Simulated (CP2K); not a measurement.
**HI (SMILES I): TPSSh/TZVP-MOLOPT-PBE0-GTH (core potential, admm exchange OPTX, admm type ADMMQ, ngrids 4)**

What is the energy change on altering one bond length of HI at TPSSh/TZVP-MOLOPT-PBE0-GTH (core potential, admm exchange OPTX, admm type ADMMQ, ngrids 4)? 

The calculation is run with CP2K 2026.2.

1 further run of the same task is left out (set aside as unsound or not needed). Runs told in other sessions of the task aren't counted.

**Experimental background.**

Hydrogen iodide is a heteronuclear diatomic molecule, described here as a gas by values taken from reference works.

The equilibrium H–I distance from microwave spectroscopy is $1.6090$ Å [9]. Other compilations give $1.608$ Å for the vapour [8] and $1.61$ Å, the latter resting mainly on molecular spectroscopy [7].

Infrared spectroscopy of the vapour places the H–I stretch at $2230\ \mathrm{cm^{-1}}$ [8]. The harmonic stretching constant, from a compilation of 1950, is $2309.53\ \mathrm{cm^{-1}}$ [15]. These are different quantities: anharmonicity puts the observed transition about $80\ \mathrm{cm^{-1}}$ below the harmonic constant, and it is the latter that corresponds to a frequency obtained from the curvature of the potential at its minimum.

For dissociation into gaseous hydrogen and iodine atoms at $298$ K, compiled thermochemical data give $71.3\ \mathrm{kcal\,mol^{-1}}$ [1]. A bond enthalpy at the same temperature, compiled from spectroscopic or mass-spectrometric work, is $71.4 \pm 0.2\ \mathrm{kcal\,mol^{-1}}$ [2], and a further tabulated bond energy is $70.5\ \mathrm{kcal\,mol^{-1}}$ [3]. Relative to a static well depth computed without spin–orbit coupling, the dissociation enthalpy at $298$ K is lowered by roughly $7\ \mathrm{kcal\,mol^{-1}}$ through the spin–orbit stabilisation of the free iodine atom and by roughly $3\ \mathrm{kcal\,mol^{-1}}$ through zero-point motion, while thermal terms raise it by roughly $1\ \mathrm{kcal\,mol^{-1}}$.

The enthalpy of formation of the gas from the elements, with solid iodine as the reference state, is positive. Values at $298$ K are $25.94\ \mathrm{kJ\,mol^{-1}}$ [4] and $25.9\ \mathrm{kJ\,mol^{-1}}$ [5]; another compilation gives a standard value of $26.50 \pm 0.1\ \mathrm{kJ\,mol^{-1}}$ [6]. The difference of about $0.6\ \mathrm{kJ\,mol^{-1}}$ exceeds the uncertainty quoted with the last figure, which is the one to prefer; the two lower values are outdated.

The electric dipole moment is small, with listed magnitudes of $0.45$ D [10] and $0.44$ D [12]. A value in SI units, $1.47 \times 10^{-30}\ \mathrm{C\,m}$ [11], also corresponds to $0.44$ D.

The mean polarisability, expressed as a volume, is $5.45$ Å$^3$ in one compilation [11] and $5.40$ Å$^3$ in an older one [13]. Molar refraction gives $5.12$ Å$^3$ [14], an older value that is somewhat low.

In the deuterated molecule DI, the nuclear quadrupole coupling of $^{127}\mathrm{I}$ has an absolute value of $1823$ MHz [16].

Sources

[1] a printed reference work, on bond dissociation energies of gaseous molecules
[2] a printed reference work, on ionic radii and diatomic bond strengths tables
[3] a printed reference work, on bond properties of heteronuclear diatomic molecules
[4] a printed reference work, on standard thermodynamic data of elements and compounds
[5] a printed reference work, on standard enthalpies of formation of common compounds
[6] a printed reference work, on standard thermodynamic data of inorganic substances
[7] a printed reference work, on bond energies and bond lengths of simple molecules
[8] a printed reference work, on XH stretching frequencies of simple hydrides
[9] a printed reference work, on bond lengths and angles of gas-phase inorganic molecules
[10] a printed reference work, on molecular shape, bond polarity and dipole moments
[11] a printed reference work, on molecular dipole moments, polarizabilities and electron affinities
[12] a printed reference work, on bond lengths and dipole moments of small molecules
[13] a printed reference work, on heats of formation and intermolecular forces of molecules
[14] a printed reference work, on dipole moments and polarizabilities of small molecules
[15] a printed reference work, on vibrational spectra and constants of diatomic molecules
[16] a printed reference work, on nuclear quadrupole coupling in diatomic halides

The runs below aren't set against these values.

### Step 1. The structure to begin with

HI: 2 atoms, total charge 0, spin state singlet. SMILES: `I`. The coordinates come from a PBE0-D4/def2-TZVP relaxation.

Bond lengths: I1–H2 1.610 Å.

### Step 2. Energy and forces at TPSSh/TZVP-MOLOPT-PBE0-GTH (core potential, admm exchange OPTX, admm type ADMMQ, ngrids 4)

Contents of molecule.inp:

```
&GLOBAL
  PROJECT_NAME molecule
  RUN_TYPE ENERGY_FORCE
  PRINT_LEVEL MEDIUM
&END GLOBAL

&FORCE_EVAL
  METHOD QS
  &DFT
    BASIS_SET_FILE_NAME BASIS_MOLOPT_UZH
    BASIS_SET_FILE_NAME BASIS_ADMM_UZH
    POTENTIAL_FILE_NAME POTENTIAL_UZH
    &QS
      METHOD GPW
      EPS_DEFAULT 1.0E-10
    &END QS
    &MGRID
      CUTOFF 500
      REL_CUTOFF 60
      NGRIDS 4
    &END MGRID
    &POISSON
      PERIODIC NONE
      POISSON_SOLVER MULTIPOLE
    &END POISSON
    &SCF
      SCF_GUESS ATOMIC
      EPS_SCF 5.0E-07
      MAX_SCF 30
      &OT
        MINIMIZER DIIS
        PRECONDITIONER FULL_ALL
      &END OT
      &OUTER_SCF
        EPS_SCF 5.0E-07
        MAX_SCF 5
      &END OUTER_SCF
    &END SCF
    &XC
      &XC_FUNCTIONAL
        &HYB_MGGA_XC_TPSSH
        &END HYB_MGGA_XC_TPSSH
      &END XC_FUNCTIONAL
      &HF
        FRACTION 0.1
        &SCREENING
          EPS_SCHWARZ 1.0E-09
        &END SCREENING
        &MEMORY
          MAX_MEMORY 1050
        &END MEMORY
      &END HF
    &END XC
    &AUXILIARY_DENSITY_MATRIX_METHOD
      ADMM_TYPE ADMMQ
      EXCH_CORRECTION_FUNC OPTX
    &END AUXILIARY_DENSITY_MATRIX_METHOD
    &PRINT
      &MOMENTS
        PERIODIC F
        REFERENCE COM
        MAX_MOMENT 1
      &END MOMENTS
      &MO_CUBES
        NLUMO 5
        NHOMO -1
        WRITE_CUBE F
      &END MO_CUBES
      &HIRSHFELD OFF
      &END HIRSHFELD
    &END PRINT
  &END DFT
  &SUBSYS
    &CELL
      ABC 8.4 7.5 7.7
      PERIODIC NONE
    &END CELL
    &COORD
      I      3.516100     3.995800     3.503800
      H      4.883900     3.504200     4.196200
    &END COORD
    &KIND I
      BASIS_SET ORB TZVP-MOLOPT-PBE0-GTH-q7
      BASIS_SET AUX_FIT admm-dz-q7
      POTENTIAL GTH-PBE0-q7
    &END KIND
    &KIND H
      BASIS_SET ORB TZVP-MOLOPT-PBE0-GTH-q1
      BASIS_SET AUX_FIT admm-dz-q1
      POTENTIAL GTH-PBE0-q1
    &END KIND
  &END SUBSYS
  &PRINT
    &FORCES ON
    &END FORCES
  &END PRINT
&END FORCE_EVAL
```

Command:

```sh
$ OMP_NUM_THREADS=1 cp2k.psmp molecule.inp > molecule.out
```

The program printed:

```text
CP2K| version string:                                       CP2K version 2026.2
 CP2K| Input file name                                              molecule.inp

 GLOBAL| Basis set file name                                    BASIS_MOLOPT_UZH
 GLOBAL| Potential file name                                       POTENTIAL_UZH
 GLOBAL| Coordinate file name                                      __STD_INPUT__
 GLOBAL| Method name                                                        CP2K
 GLOBAL| Project name                                                   molecule
 GLOBAL| Run type                                                   ENERGY_FORCE
 GLOBAL| FFT library                                                       FFTW3
 GLOBAL| Diagonalization library                                       ScaLAPACK
 GLOBAL| Global print level                                               MEDIUM
 GLOBAL| Total number of message passing processes                             1
 GLOBAL| Number of threads for this process                                    1
 GLOBAL| CPU model name                                                  UNKNOWN

 CELL| Volume [angstrom^3]:                                           485.100000
 CELL| Vector a [angstrom]:       8.400     0.000     0.000   |a| =     8.400000
 CELL| Vector b [angstrom]:       0.000     7.500     0.000   |b| =     7.500000
 CELL| Vector c [angstrom]:       0.000     0.000     7.700   |c| =     7.700000
 CELL| Angle (b,c), alpha [degree]:                                    90.000000
 CELL| Angle (a,c), beta  [degree]:                                    90.000000
 CELL| Angle (a,b), gamma [degree]:                                    90.000000
 CELL| Numerically orthorhombic:                                             YES
 CELL| Periodicity                                                          NONE

 GENERATE|  Preliminary Number of Bonds generated:                             0
 GENERATE|  Achieved consistency in connectivity generation.

 PW_GRID| Information for grid number                                          1
 PW_GRID| Cutoff [a.u.]                                                     45.1
 PW_GRID| spherical cutoff:                                                   NO
 PW_GRID|   Bounds   1              0      49                Points:          50
 PW_GRID|   Bounds   2              0      49                Points:          50
 PW_GRID|   Bounds   3              0      49                Points:          50
 PW_GRID| Volume element (a.u.^3)  0.2619E-01     Volume (a.u.^3)      3273.6171
 PW_GRID| Grid span                                                    HALFSPACE

 DFT| Spin restricted Kohn-Sham (RKS) calculation                            RKS
 DFT| Multiplicity                                                             1
 DFT| Number of spin states                                                    1
 DFT| Charge                                                                   0
 DFT| Self-interaction correction (SIC)                                       NO
 DFT| Cutoffs: density                                              1.000000E-10
 DFT|          gradient                                             1.000000E-10
 DFT|          tau                                                  1.000000E-10
 DFT|          cutoff_smoothing_range                               0.000000E+00
 DFT| XC density smoothing                                                  NONE
 DFT| XC derivatives                                                          PW

 FUNCTIONAL| HYB_MGGA_XC_TPSSH:
 FUNCTIONAL| {scale=1.000, spin-unpolarized}

 QS| Method:                                                                 GPW
 QS| Density plane wave grid type                        NON-SPHERICAL FULLSPACE
 QS| Number of grid levels:                                                    4
 QS| Density cutoff [a.u.]:                                                250.0
 QS| Multi grid cutoff [a.u.]: 1) grid level                               250.0
 QS|                           2) grid level                                83.3
 QS|                           3) grid level                                27.8
 QS|                           4) grid level                                 9.3
 QS| Grid level progression factor:                                          3.0
 QS| Relative density cutoff [a.u.]:                                        30.0
 QS| Interaction thresholds: eps_pgf_orb:                                1.0E-05
 QS|                         eps_filter_matrix:                          0.0E+00
 QS|                         eps_core_charge:                            1.0E-12
 QS|                         eps_rho_gspace:                             1.0E-10
 QS|                         eps_rho_rspace:                             1.0E-10
 QS|                         eps_gvg_rspace:                             1.0E-05
 QS|                         eps_ppl:                                    1.0E-02
 QS|                         eps_ppnl:                                   1.0E-07

 ADMM| Specific ADMM type specified                                        ADMMQ
 ADMM| Density matrix purification method                                   NONE
 ADMM| Orbital projection with charge constrain
 ADMM| eps_filter                                                0.000000000
 ADMM| Exchange functional in correction term                               OPTX

 ATOMIC KIND INFORMATION

  1. Atomic kind: I                                     Number of atoms:       1

     Orbital Basis Set                                   TZVP-MOLOPT-PBE0-GTH-q7

[... 159 lines left out ...]
  Step     Update method      Time    Convergence         Total energy    Change
[... 1 line left out ...]
  Decoupling Energy:                                               0.0008261895
[... 2 lines left out ...]
  Decoupling Energy:                                               0.0130116662
[... 1 line left out ...]
  Decoupling Energy:                                               0.0000008519
[... 1 line left out ...]
  Decoupling Energy:                                               0.0001921182
     4 OT DIIS     0.15E+00    2.5     0.02498204       -12.0992444831 -3.28E-02
  Decoupling Energy:                                               0.0000646668
     5 OT DIIS     0.15E+00    2.5     0.03779238       -12.1012544865 -2.01E-03
  Decoupling Energy:                                               0.0001904591
     6 OT DIIS     0.15E+00    2.5     0.01754847       -12.1046987157 -3.44E-03
  Decoupling Energy:                                               0.0001424588
     7 OT DIIS     0.15E+00    2.4     0.00323502       -12.1052878117 -5.89E-04
  Decoupling Energy:                                               0.0001226996
     8 OT DIIS     0.15E+00    2.5     0.00260310       -12.1053183875 -3.06E-05
  Decoupling Energy:                                               0.0001329015
     9 OT DIIS     0.15E+00    2.5     0.00064814       -12.1053277831 -9.40E-06
  Decoupling Energy:                                               0.0001307728
    10 OT DIIS     0.15E+00    2.5     0.00003328       -12.1053286254 -8.42E-07
  Decoupling Energy:                                               0.0001306904
    11 OT DIIS     0.15E+00    2.5     0.00000585       -12.1053286302 -4.84E-09
  Decoupling Energy:                                               0.0001306979
    12 OT DIIS     0.15E+00    2.4     0.00000208       -12.1053286306 -3.62E-10
  Decoupling Energy:                                               0.0001306983
    13 OT DIIS     0.15E+00    2.4     0.00000076       -12.1053286306 -2.04E-11
  Decoupling Energy:                                               0.0001306976
    14 OT DIIS     0.15E+00    2.4     0.00000022       -12.1053286306 -4.28E-12

  *** SCF run converged in    14 steps ***

  Electronic density on regular grids:         -7.9999999995        0.0000000005
  Core density on regular grids:                7.9999999985       -0.0000000015
  Total charge density on r-space grids:       -0.0000000011
  Total charge density g-space grids:          -0.0000000011

  Overlap energy of the core charge distribution:               0.00000061768670
  Self energy of the core charge distribution:                -26.25084986947963
  Core Hamiltonian energy:                                      5.40418619150127
  Hartree energy:                                              11.32409056123512
  Exchange-correlation energy:                                 -2.35010653956880
  Hartree-Fock Exchange energy:                                -0.23264959197409

  Total energy:                                               -12.10532863059944

  outer SCF iter =    1 RMS gradient =   0.22E-06 energy =        -12.1053286306
  outer SCF loop converged in   1 iterations or   14 steps

 !-----------------------------------------------------------------------------!
                     Mulliken Population Analysis

 #  Atom  Element  Kind  Atomic population                           Net charge
       1     I        1          7.054529                             -0.054529
       2     H        2          0.945471                              0.054529
 # Total charge                              8.000000                  0.000000

 !-----------------------------------------------------------------------------!

 ELECTRIC/MAGNETIC MOMENTS
  Reference Point [Bohr]              6.66483383      7.54364732      6.63153288
  Charges
    Electronic=     -8.00000000    Core=     8.00000000    Total=     0.00000000
  Dipoles are based on the traditional operator.
  Dipole moment [Debye]
    X=  0.4419608E+00 Y= -0.1603184E+00 Z=  0.2251884E+00  Total=      0.5212880

  Eigenvalues of the occupied subspace spin            1
 ---------------------------------------------
      -0.69086112     -0.39874073     -0.26603567     -0.26592021
 Fermi Energy [eV] :   -7.236057

  Using OT eigensolver for additional unoccupied orbitals spin            1
  Lowest Eigenvalues of the unoccupied subspace spin            1
 -----------------------------------------------------
 OT| Eigensolver reached convergence in 207 iterations
      -0.03307106      0.10571752      0.17242455      0.17467717
       0.17478607

 HOMO - LUMO gap [eV] :    6.336147
  Decoupling Energy:                                               0.0001306972

 ENERGY| Total FORCE_EVAL ( QS ) energy [hartree]            -12.105328630599711

 FORCES| Atomic forces [hartree/bohr]
 FORCES|   Atom     x               y               z               |f|
 FORCES|      1 -2.03266873E-03  8.14105169E-04 -1.12954091E-03   2.46381250E-03
 FORCES|      2  2.02550460E-03 -8.23541279E-04  1.10569245E-03   2.45019284E-03
 FORCES| Sum    -7.16412782E-06 -9.43610975E-06 -2.38484559E-05
 FORCES| Total atomic force                                       2.66291897E-05

 MEMORY| Estimated peak process memory [MiB]                                 817

 -------------------------------------------------------------------------------
 ----                             MULTIGRID INFO                            ----
 -------------------------------------------------------------------------------
 count for grid        1:           2270          cutoff [a.u.]          250.00
 count for grid        2:           4230          cutoff [a.u.]           83.33
 count for grid        3:           2384          cutoff [a.u.]           27.78
 count for grid        4:            972          cutoff [a.u.]            9.26
 total gridlevel count  :           9856

 -------------------------------------------------------------------------------
 -                                                                             -
 -                                T I M I N G                                  -
 -                                                                             -
 -------------------------------------------------------------------------------
 SUBROUTINE                       CALLS  ASD         SELF TIME        TOTAL TIME
                                MAXIMUM       AVERAGE  MAXIMUM  AVERAGE  MAXIMUM
 CP2K                                 1  1.0    0.083    0.083   38.226   38.226
 qs_forces                            1  2.0    0.000    0.000   37.684   37.684
 qs_energies                          1  3.0    0.000    0.000   35.433   35.433
 scf_env_do_scf                       1  4.0    0.000    0.000   34.522   34.522
 rebuild_ks_matrix                   15  6.8    0.000    0.000   34.147   34.147
 qs_ks_build_kohn_sham_matrix        15  7.8    0.002    0.002   34.147   34.147
 scf_env_do_scf_inner_loop           14  5.0    0.001    0.001   32.126   32.126
 qs_ks_update_qs_env                 15  6.0    0.000    0.000   31.898   31.898
 qs_vxc_create                       30  8.8    0.001    0.001   29.055   29.055
 xc_vxc_pw_create                    30  9.8    0.218    0.218   29.054   29.054
 xc_rho_set_and_dset_create          30 10.8    0.149    0.149   23.340   23.340
 xc_functional_eval                  45 11.8    1.087    1.087   20.259   20.259
 libxc_lda_eval                      15 12.8   19.172   19.172   19.172   19.172
 fft_wrap_pw1pw2                    631 11.4    0.010    0.010   13.485   13.485
 fft_wrap_pw1pw2_250                361 12.7    0.111    0.111   12.876   12.876
 -------------------------------------------------------------------------------

 -------------------------------------------------------------------------------
```

Run time: 39 s. Hardware: 1 thread of Arm Neoverse V2, shared host; peak memory 0.8 GiB.

[end of part 1 of 2]
